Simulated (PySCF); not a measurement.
# SiH2 (SMILES [H][Si][H]) in PySCF

Aim: a stability test of SiH2.

The results are computed with PySCF 2.14.0.

10 further runs of the same task are left out: 2 that didn't finish, 8 set aside as unsound or not needed.

**What is known from experiment.**

Silylene is a bent molecule with a singlet ground state, in which silicon keeps a lone pair of largely s character and binds the two hydrogens mainly through its p orbitals, so that the H–Si–H angle lies close to a right angle. Reference works give this angle as 92.5° [1] and, for the effective r₀ structure, 92.1° [4]; the Si–H bond length is given as 0.1516 nm [1].

The compiled rotational constants of the ground vibrational level are A₀ = 8.096 cm⁻¹, B₀ = 7.021 cm⁻¹ and C₀ = 3.700 cm⁻¹ [4]. Zero-point motion lowers them slightly, by roughly 2% or less, from the constants of the static equilibrium geometry.

The lone pair also governs the lowest singlet excitation, Ã ¹B₁ ← X̃¹A₁, which promotes one of its electrons into the empty out-of-plane p orbital. Laser-induced fluorescence in silane or disilane plasmas uses excitation at 580 nm [5]. This wavelength pumps a single vibronic band, and is neither an absorption maximum nor a vertical excitation energy.

For the energy of forming the molecule from the elements, a reference work gives an enthalpy of 273 ± 2 kJ/mol for the singlet at 298 K [3]. Older compiled values are lower: kinetic work is quoted at 243, 248, 254 ± 5 and 256 ± 5 kJ/mol [1], and another compilation gives 245.2 ± 15 kJ/mol at 298 K [2]. Later work supports a value near 273 kJ/mol, which is therefore the one to set beside a calculation. The comparison requires the singlet state, since the triplet lies well above it. As compiled figures, these values suit a general check of structure and energetics better than a fine test of method.

Sources

[1] a printed reference work, on structures and heats of formation of silylenes
[2] a printed reference work, on heats of formation of free radicals
[3] a printed reference work, on enthalpies of formation of free radicals
[4] a printed reference work, on rotational constants and geometry of small molecules
[5] a printed reference work, on laser-induced fluorescence detection of plasma species

The runs below aren't set against these values.

### 1 Starting point

SiH2: 3 atoms, total charge 0, spin state singlet. As SMILES, `[H][Si][H]`. The coordinates come from a GFN2-xTB relaxation.

Bond lengths: Si1–H2 1.486 Å, Si1–H3 1.485 Å. Angles: H2–Si1–H3 97.1°.

### 2 The job

The input, calc.py:

```python
# SiH2
from pyscf import gto

mol = gto.Mole()
mol.atom = [
    ('Si', (0.005220, -0.008160, -0.655700)),
    ('H', (1.110230, -0.020010, 0.337410)),
    ('H', (-1.115450, 0.028170, 0.318290)),
]
mol.verbose = 4
mol.max_memory = 1860
mol.spin = 0
mol.basis = 'cc-pcvdz'
mol.build()

hf = mol.UHF()
hf.kernel()

etot = hf.e_tot
print(f'total energy: {etot:.8f} hartree')
mo_i, mo_e, stable_i, stable_e = hf.stability(internal=True, external=True, return_status=True)
print('stable: internal', stable_i, 'external', stable_e)
```

Started as:

```bash
$ OMP_NUM_THREADS=1 python calc.py
```

What it wrote:

```text
pyscf.lib.exceptions.BasisNotFoundError: Basis set not found for H in cc-pcvdz
```

It took 0.58 s on 1 thread of Intel Xeon Platinum 8375C at 2.90GHz (Ice Lake), shared host; peak memory 0.1 GiB.

### 3 Diagnosis

The program refused the input.

The telling line is `pyscf.lib.exceptions.BasisNotFoundError: Basis set not found for H in cc-pcvdz`. The fault: the program or basis doesn't cover what is asked for. To mend it: basis set cc-pVTZ in place of cc-pCVDZ.
